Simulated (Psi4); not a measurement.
# GaCl (SMILES [Cl][Ga]): B3LYP/aug-cc-pV5Z (density fitting, sweep point 4), part 2 of 2

Psi4 1.11. Earlier steps stand in the parts before.

### Step 3. The doublet cation at the same level

clga.inp reads:

```
memory 1600 MB

molecule {
  1 2
  Cl     0.00000000     0.00000000     0.00000000
  Ga     0.00000000     0.00000000     4.09806007
  units bohr
  symmetry c1
}

set {
  reference uks
  puream true
  scf_type df
  dft_radial_points 99
  dft_spherical_points 590
  maxiter 150
}

result = energy('b3lyp/aug-cc-pV5Z')
print_variables()
```

Run with:

```sh
$ psi4 -i clga.inp -o clga.out -n 1
```

clga.out:

```text
Psi4 1.11 release

   => Loading Basis Set <=

    Name: AUG-CC-PV5Z
    Role: ORBITAL
    Keyword: BASIS

         ---------------------------------------------------------
                                   SCF
                              UKS Reference
                        1 Threads,   1525 MiB Core
         ---------------------------------------------------------

  ==> Geometry <==

    Molecular point group: c1
    Full point group: C_inf_v

    Geometry (in Bohr), charge = 1, multiplicity = 2:

       Center              X                  Y                   Z               Mass
    ------------   -----------------  -----------------  -----------------  -----------------
         CL           0.000000000000     0.000000000000    -2.718732379997    34.968852682000
         GA           0.000000000000     0.000000000000     1.379327690003    68.925573500000

  Running in c1 symmetry.

  Rotational constants: A = ************  B =      0.15451  C =      0.15451 [cm^-1]
  Rotational constants: A = ************  B =   4632.21566  C =   4632.21566 [MHz]
  Nuclear repulsion =  128.597431711146214

  Charge       = 1
  Multiplicity = 2
  Electrons    = 47
  Nalpha       = 24
  Nbeta        = 23

  ==> Algorithm <==

  SCF Algorithm Type is DF.
  DIIS enabled.
  MOM disabled.
  Fractional occupation disabled.
  Guess Type is SAD.
  Energy threshold   = 1.00e-06
  Density threshold  = 1.00e-06
  Integral threshold = 1.00e-12

  ==> Primary Basis <==

  Basis Set: AUG-CC-PV5Z
    Blend: AUG-CC-PV5Z
    Number of shells: 61
    Number of basis functions: 271
    Number of Cartesian functions: 382
    Spherical Harmonics?: true
    Max angular momentum: 5

  ==> DFT Potential <==

   => LibXC <=

    Version 7.1.2

   => Composite Functional: B3LYP <=

    B3LYP Hyb-GGA Exchange-Correlation Functional

    Deriv               =              1
    GGA                 =           TRUE
    Meta                =          FALSE

    Exchange Hybrid     =           TRUE
    MP2 Hybrid          =          FALSE

   => Exchange Functionals <=

    0.0800   Slater exchange
    0.7200         Becke 88

   => Exact (HF) Exchange <=

    0.2000               HF

   => Correlation Functionals <=

    0.1900   Vosko, Wilk & Nusair (VWN5_RPA)
    0.8100   Lee, Yang & Parr

   => LibXC Density Thresholds  <==

    XC_HYB_GGA_XC_B3LYP:  1.00E-15

   => Molecular Quadrature <=

    Radial Scheme          =       TREUTLER
    Pruning Scheme         =           NONE
    Nuclear Scheme         =       TREUTLER

    Blocking Scheme        =         OCTREE
    BS radius alpha        =              1
    Pruning alpha          =              1
    Radial Points          =             99
    Spherical Points       =            590
    Total Points           =         115307
    Total Blocks           =           1017
    Max Points             =            256
    Max Functions          =            271
    Weights Tolerance      =       1.00E-15

   => Loading Basis Set <=

    Name: (AUG-CC-PV5Z AUX)
    Role: JKFIT
    Keyword: DF_BASIS_SCF

  ==> Integral Setup <==

  DFHelper Memory: AOs need 0.327 GiB; user supplied 0.366 GiB.
  SCF_SUBTYPE=INCORE selected. In-core MEM_DF algorithm will be used.
  Using in-core AOs.

  ==> MemDFJK: Density-Fitted J/K Matrices <==

    J tasked:                   Yes
    K tasked:                   Yes
    wK tasked:                   No
    Memory [MiB]:               374
    Algorithm:                 Core
    Schwarz Cutoff:           1E-12
    Mask sparsity (%):       0.0082
    Fitting Condition:        1E-10

   => Auxiliary Basis Set <=

  Basis Set: (AUG-CC-PV5Z AUX)
    Blend: AUG-CC-PV5Z-JKFIT
    Number of shells: 115
    Number of basis functions: 553
    Number of Cartesian functions: 812
    Spherical Harmonics?: true
    Max angular momentum: 6

  Cached 100.0% of DFT collocation blocks in 0.751 [GiB].

  Minimum eigenvalue in the overlap matrix is 3.5496898434E-05.
  Reciprocal condition number of the overlap matrix is 5.5419134407E-06.
    Using symmetric orthogonalization.

  ==> Pre-Iterations <==

  SCF Guess: Superposition of Atomic Densities via on-the-fly atomic UHF (no occupation information).

   -------------------------
    Irrep   Nso     Nmo
   -------------------------
     A        271     271
   -------------------------
    Total     271     271
   -------------------------

  ==> Iterations <==

                           Total Energy        Delta E     RMS |[F,P]|

   @DF-UKS iter SAD: -2381.74060348753937   -2.38174e+03   0.00000e+00
   @DF-UKS iter   1: -2382.38924098833741   -6.48638e-01   1.52538e-02 DIIS/ADIIS
   @DF-UKS iter   2: -2324.11189785140232    5.82773e+01   3.97507e-02 DIIS/ADIIS
   @DF-UKS iter   3: -2384.37893461020894   -6.02670e+01   3.12138e-03 DIIS/ADIIS
   @DF-UKS iter   4: -2384.32336152304424    5.55731e-02   3.52240e-03 DIIS/ADIIS
   @DF-UKS iter   5: -2384.86110125705272   -5.37740e-01   1.01561e-03 DIIS/ADIIS
   @DF-UKS iter   6: -2384.89542144825373   -3.43202e-02   1.63596e-04 DIIS/ADIIS
   @DF-UKS iter   7: -2384.89666910439018   -1.24766e-03   5.60273e-05 DIIS
   @DF-UKS iter   8: -2384.89683090864264   -1.61804e-04   3.65680e-05 DIIS
   @DF-UKS iter   9: -2384.89688013705427   -4.92284e-05   1.05370e-05 DIIS
   @DF-UKS iter  10: -2384.89688630268392   -6.16563e-06   2.20645e-06 DIIS
   @DF-UKS iter  11: -2384.89688664169489   -3.39011e-07   5.58133e-07 DIIS
  Energy and wave function converged.

  ==> Post-Iterations <==

   Electrons on quadrature grid:
      Nalpha   =   23.9999999252 ; deviation = -7.476e-08
      Nbeta    =   22.9999999218 ; deviation = -7.817e-08
      Ntotal   =   46.9999998471 ; deviation = -1.529e-07

   @Spin Contamination Metric:   5.154362003E-03
   @S^2 Expected:                7.500000000E-01
   @S^2 Observed:                7.551543620E-01
   @S   Expected:                5.000000000E-01
   @S   Observed:                5.000000000E-01

    Orbital Energies [Eh]
    ---------------------

    Alpha Occupied:

       1A   -372.864472     2A   -101.776113     3A    -46.221620
       4A    -40.973307     5A    -40.973307     6A    -40.971771
       7A     -9.711743     8A     -7.477366     9A     -7.464735
      10A     -7.464734    11A     -5.815617    12A     -4.098705
      13A     -4.098705    14A     -4.094061    15A     -1.157857
      16A     -1.152106    17A     -1.152106    18A     -1.148938
      19A     -1.148938    20A     -1.057874    21A     -0.696423
      22A     -0.571072    23A     -0.571069    24A     -0.556873

    Alpha Virtual:

      25A     -0.314435    26A     -0.314435    27A     -0.215987
      28A     -0.145320    29A     -0.098600    30A     -0.098600
      31A     -0.096534    32A     -0.096534    33A     -0.093420
      34A     -0.080672    35A     -0.077283    36A     -0.077283
      37A     -0.044322    38A     -0.040066    39A     -0.040066
      40A     -0.028689    41A     -0.018473    42A     -0.018473
      43A     -0.013172    44A     -0.013171    45A     -0.012954
      46A      0.008052    47A      0.008052    48A      0.009073
      49A      0.009073    50A      0.020164    51A      0.023242
      52A      0.023242    53A      0.063739    54A      0.063739
      55A      0.067430    56A      0.091097    57A      0.100368
      58A      0.100368    59A      0.115707    60A      0.115707
      61A      0.140748    62A      0.224803    63A      0.224803
      64A      0.242829    65A      0.262784    66A      0.262784
      67A      0.276941    68A      0.281719    69A      0.281719
      70A      0.282665    71A      0.282665    72A      0.289618
      73A      0.289618    74A      0.296650    75A      0.296650
      76A      0.314645    77A      0.314645    78A      0.315295
      79A      0.315295    80A      0.320029    81A      0.357108
      82A      0.357108    83A      0.360187    84A      0.360187
      85A      0.360649    86A      0.380935    87A      0.394195
      88A      0.394195    89A      0.417352    90A      0.417352
      91A      0.461350    92A      0.461350    93A      0.478845
      94A      0.613342    95A      0.613342    96A      0.616762
      97A      0.639658    98A      0.639659    99A      0.750325
     100A      0.774237   101A      0.774237   102A      0.804655
     103A      0.901336   104A      0.901336   105A      0.953497
     106A      0.953497   107A      0.966570   108A      0.966570
     109A      0.974902   110A      0.974903   111A      0.984217
     112A      1.010050   113A      1.010050   114A      1.025765
     115A      1.025765   116A      1.032851   117A      1.100702
     118A      1.100703   119A      1.110063   120A      1.110063
     121A      1.123180   122A      1.123180   123A      1.141670
     124A      1.141670   125A      1.164238   126A      1.164238
     127A      1.166075   128A      1.186356   129A      1.186356
     130A      1.200520   131A      1.200520   132A      1.218525
     133A      1.218525   134A      1.234393   135A      1.234393
     136A      1.242780   137A      1.242780   138A      1.335612
     139A      1.335612   140A      1.339388   141A      1.368672
     142A      1.368672   143A      1.398377   144A      1.430148
     145A      1.430148   146A      1.479730   147A      1.479730
     148A      1.481156   149A      1.527524   150A      1.527525
     151A      1.601973   152A      1.601974   153A      1.720959
     154A      1.807288   155A      1.807288   156A      1.839688
     157A      1.852155   158A      1.852155   159A      2.052948
     160A      2.206046   161A      2.248460   162A      2.248460
     163A      2.336131   164A      2.336131   165A      2.427802
     166A      2.427802   167A      2.452188   168A      2.664119
     169A      2.664119   170A      2.668634   171A      2.668635
     172A      2.719193   173A      2.719193   174A      2.735216
     175A      2.735216   176A      2.751977   177A      2.803585
     178A      2.803585   179A      2.809213   180A      2.809214
     181A      2.968585   182A      2.968585   183A      2.976302
     184A      2.976302   185A      3.005162   186A      3.005163
     187A      3.012188   188A      3.012189   189A      3.055438
     190A      3.055438   191A      3.056923   192A      3.056923
     193A      3.058916   194A      3.063114   195A      3.063114
     196A      3.080962   197A      3.080962   198A      3.151900
     199A      3.164922   200A      3.164922   201A      3.165603
     202A      3.165603   203A      3.228743   204A      3.228743
     205A      3.287261   206A      3.287261   207A      3.313609
     208A      3.383018   209A      3.383018   210A      3.388110
     211A      3.491510   212A      3.491510   213A      3.643734
     214A      3.643734   215A      3.682669   216A      3.682670
     217A      3.849850   218A      3.863923   219A      3.863924
     220A      3.880400   221A      3.880402   222A      3.989440
     223A      4.023222   224A      4.023222   225A      4.335039
     226A      4.335040   227A      4.757154   228A      4.757154
     229A      4.988917   230A      5.231646   231A      5.984600
     232A      5.984600   233A      6.054052   234A      6.054053
     235A      6.139524   236A      6.139526   237A      6.231258
     238A      6.793808   239A      6.794323   240A      6.794346
     241A      6.838164   242A      6.838164   243A      6.954751
     244A      6.954751   245A      7.097031   246A      7.097031
     247A      7.116781   248A      7.116781   249A      7.161718
     250A      7.161719   251A      7.253217   252A      7.253217
     253A      7.395140   254A      7.481253   255A      7.481254
     256A      7.492132   257A      7.492132   258A      7.632592
     259A      7.953002   260A      7.953003   261A      8.425277
     262A     10.022547   263A     10.022569   264A     10.241329
     265A     10.241330   266A     10.408302   267A     11.029409
     268A     36.503623   269A     36.503624   270A     37.184793
     271A     79.043566

    Beta Occupied:

       1A   -372.863070     2A   -101.772871     3A    -46.220625
       4A    -40.972837     5A    -40.972837     6A    -40.970173
       7A     -9.708837     8A     -7.467089     9A     -7.463001
      10A     -7.463001    11A     -5.812839    12A     -4.096686
      13A     -4.096686    14A     -4.091744    15A     -1.151963
      16A     -1.149202    17A     -1.149202    18A     -1.145926
      19A     -1.145926    20A     -1.037565    21A     -0.661785
      22A     -0.565143    23A     -0.565140

    Beta Virtual:

      24A     -0.460211    25A     -0.296899    26A     -0.296899
      27A     -0.194515    28A     -0.142426    29A     -0.097316
      30A     -0.097316    31A     -0.095391    32A     -0.095391
      33A     -0.087456    34A     -0.077054    35A     -0.074814
      36A     -0.074814    37A     -0.041936    38A     -0.037118
      39A     -0.037118    40A     -0.023581    41A     -0.014481
      42A     -0.014480    43A     -0.012629    44A     -0.012629
      45A     -0.010678    46A      0.011588    47A      0.011588
      48A      0.012933    49A      0.012933    50A      0.023292
      51A      0.023292    52A      0.023320    53A      0.066904
      54A      0.066904    55A      0.069876    56A      0.098737
      57A      0.101187    58A      0.101187    59A      0.120299
      60A      0.120299    61A      0.146468    62A      0.228555
      63A      0.228555    64A      0.248590    65A      0.265174
      66A      0.265174    67A      0.282130    68A      0.282130
      69A      0.285143    70A      0.285143    71A      0.289133
      72A      0.301138    73A      0.301138    74A      0.302704
      75A      0.302704    76A      0.315204    77A      0.315204
      78A      0.324666    79A      0.324666    80A      0.326886
      81A      0.359218    82A      0.359218    83A      0.364042
      84A      0.364042    85A      0.366339    86A      0.392429
      87A      0.401926    88A      0.401926    89A      0.418350
      90A      0.418350    91A      0.461101    92A      0.461101
      93A      0.490050    94A      0.618151    95A      0.618151
      96A      0.619171    97A      0.641090    98A      0.641090
      99A      0.759818   100A      0.781385   101A      0.781385
     102A      0.813651   103A      0.910534   104A      0.910534
     105A      0.961983   106A      0.961983   107A      0.973480
     108A      0.973480   109A      0.975249   110A      0.975249
     111A      0.991495   112A      1.015269   113A      1.015269
     114A      1.040654   115A      1.040654   116A      1.054654
     117A      1.112316   118A      1.112316   119A      1.126526
     120A      1.126526   121A      1.128231   122A      1.128231
     123A      1.151443   124A      1.151443   125A      1.174073
     126A      1.174073   127A      1.183021   128A      1.187237
     129A      1.187237   130A      1.215396   131A      1.215396
     132A      1.220695   133A      1.220695   134A      1.237912
     135A      1.237912   136A      1.253192   137A      1.253192
     138A      1.342890   139A      1.342891   140A      1.352252
     141A      1.376716   142A      1.376716   143A      1.414322
     144A      1.435428   145A      1.435428   146A      1.482358
     147A      1.482358   148A      1.494857   149A      1.534643
     150A      1.534643   151A      1.611066   152A      1.611066
     153A      1.728341   154A      1.819828   155A      1.819829
     156A      1.851219   157A      1.857727   158A      1.857727
     159A      2.060877   160A      2.225416   161A      2.259766
     162A      2.259767   163A      2.346599   164A      2.346599
     165A      2.439930   166A      2.439930   167A      2.462162
     168A      2.674466   169A      2.674467   170A      2.686953
     171A      2.686953   172A      2.723504   173A      2.723504
     174A      2.746008   175A      2.746008   176A      2.773652
     177A      2.807135   178A      2.807135   179A      2.809776
     180A      2.809777   181A      2.967989   182A      2.967989
     183A      2.987210   184A      2.987211   185A      3.011047
     186A      3.011048   187A      3.033860   188A      3.033860
     189A      3.066885   190A      3.066885   191A      3.068803
     192A      3.068803   193A      3.072176   194A      3.081058
     195A      3.081058   196A      3.094319   197A      3.094320
     198A      3.170387   199A      3.170387   200A      3.173542
     201A      3.184035   202A      3.184035   203A      3.247221
     204A      3.247221   205A      3.299467   206A      3.299468
     207A      3.333990   208A      3.394043   209A      3.394043
     210A      3.397909   211A      3.503715   212A      3.503715
     213A      3.650638   214A      3.650638   215A      3.688519
     216A      3.688520   217A      3.861781   218A      3.873931
     219A      3.873931   220A      3.886233   221A      3.886235
     222A      4.005271   223A      4.032278   224A      4.032278
     225A      4.344737   226A      4.344737   227A      4.763978
     228A      4.763978   229A      5.001780   230A      5.244911
     231A      5.984414   232A      5.984414   233A      6.065473
     234A      6.065474   235A      6.157970   236A      6.157971
     237A      6.251691   238A      6.793412   239A      6.793434
     240A      6.810315   241A      6.848535   242A      6.848535
     243A      6.972847   244A      6.972847   245A      7.095521
     246A      7.095521   247A      7.123617   248A      7.123617
     249A      7.182777   250A      7.182778   251A      7.266782
     252A      7.266782   253A      7.412823   254A      7.502021
     255A      7.502021   256A      7.510861   257A      7.510862
     258A      7.652005   259A      7.962032   260A      7.962032
     261A      8.437692   262A     10.023942   263A     10.023965
     264A     10.252408   265A     10.252408   266A     10.423260
     267A     11.034524   268A     36.505692   269A     36.505693
     270A     37.195942   271A     79.049165

    Final Occupation by Irrep:
              A
    DOCC [    23 ]
    SOCC [     1 ]
    NA   [    24 ]
    NB   [    23 ]

  @DF-UKS Final Energy: -2384.89688664169489

   => Energetics <=

    Nuclear Repulsion Energy =            128.5974317111462142
    One-Electron Energy =               -3562.7312611676052256
    Two-Electron Energy =                1132.2088702715050204
    DFT Exchange-Correlation Energy =     -82.9719274567408860
    Empirical Dispersion Energy =           0.0000000000000000
    VV10 Nonlocal Energy =                  0.0000000000000000
    Total Energy =                      -2384.8968866416948913

  UHF NO Occupations:
  HONO-2 :   22  A 1.9997916
  HONO-1 :   23  A 1.9978468
  HONO-0 :   24  A 1.0000000
  LUNO+0 :   25  A 0.0021532
  LUNO+1 :   26  A 0.0002084
  LUNO+2 :   27  A 0.0000741
  LUNO+3 :   28  A 0.0000740

Computation Completed

Properties will be evaluated at   0.000000,   0.000000,   0.000000 [a0]

Properties computed using the SCF density matrix

 Multipole Moments:

 ------------------------------------------------------------------------------------
     Multipole            Electronic (a.u.)      Nuclear  (a.u.)        Total (a.u.)
 ------------------------------------------------------------------------------------

 L = 1.  Multiply by 2.5417464519 to convert [e a0] to [Debye]
 Dipole X            :         -0.0000000            0.0000000           -0.0000000
 Dipole Y            :          0.0000000            0.0000000            0.0000000
 Dipole Z            :          4.6243555           -3.4592921            1.1650634
 Magnitude           :                                                    1.1650634

 ------------------------------------------------------------------------------------

	total time  =         46 seconds =       0.77 minutes

  Variable Map:
  ----------------------------------------------------------------------------
  "CURRENT ENERGY"              =>   -2384.896886641695
  "CURRENT REFERENCE ENERGY"    =>   -2384.896886641695
  "DD SOLVATION ENERGY"         =>       0.000000000000
  "DFT FUNCTIONAL TOTAL ENERGY" =>   -2384.896886641695
  "DFT TOTAL ENERGY"            =>   -2384.896886641695
  "DFT VV10 ENERGY"             =>       0.000000000000
  "DFT XC ENERGY"               =>     -82.971927456741
  "GRID ELECTRONS ALPHA"        =>      23.999999925243
  "GRID ELECTRONS BETA"         =>      22.999999921832
  "GRID ELECTRONS TOTAL"        =>      46.999999847075
  "NUCLEAR REPULSION ENERGY"    =>     128.597431711146
  "ONE-ELECTRON ENERGY"         =>   -3562.731261167605
  "PCM POLARIZATION ENERGY"     =>       0.000000000000
  "PE ENERGY"                   =>       0.000000000000
  "SCF ITERATION ENERGY"        =>   -2384.896886641695
  "SCF ITERATIONS"              =>      11.000000000000
  "SCF TOTAL ENERGY"            =>   -2384.896886641695
  "TWO-ELECTRON ENERGY"         =>    1132.208870271505
  "XC GRID RADIAL POINTS"       =>      99.000000000000
  "XC GRID SPHERICAL POINTS"    =>     590.000000000000
  "XC GRID TOTAL POINTS"        =>  115307.000000000000

  Array Variable Map:
  ----------------------------------------------------------------------------
  "CURRENT DIPOLE"              =>      -0.000000000000 ... 1.165063387825 1 by 3
  "SCF DIPOLE"                  =>      -0.000000000000 ... 1.165063387825 1 by 3
  "SCF TOTAL ENERGIES"          =>   -2381.740603487539 ... -2384.896886641695 1 by 12

    Psi4 run time: 0:00:46.29
```

Wall time 48 s (1 thread of Intel Xeon Platinum 8375C at 2.90GHz (Ice Lake), shared host); peak memory 2.3 GiB.

### Step 4. Outcome

This closing draws on all 2 parts.

Level: B3LYP/aug-cc-pV5Z (density fitting, sweep point 4).

```
                                          quantity           value
                        singlet GaCl: total energy  -2385.26053 Eh
                       singlet GaCl: dipole moment          2.14 D
                         singlet GaCl: HOMO energy        -7.32 eV
                         singlet GaCl: LUMO energy        -1.91 eV
                       singlet GaCl: HOMO–LUMO gap         5.41 eV
                      doublet cation: total energy  -2384.89689 Eh
doublet cation: HOMO energy (highest over α and β)       -15.15 eV
 doublet cation: LUMO energy (lowest over α and β)       -12.52 eV
                              doublet cation: ⟨S²⟩           0.755
vertical ionisation energy (to the doublet cation)        9.895 eV
```

In words: The vertical ionisation energy comes to 9.90 eV (228 kcal/mol). The negative HOMO energy of the first species, 7.32 eV, lies 2.58 eV below that difference.
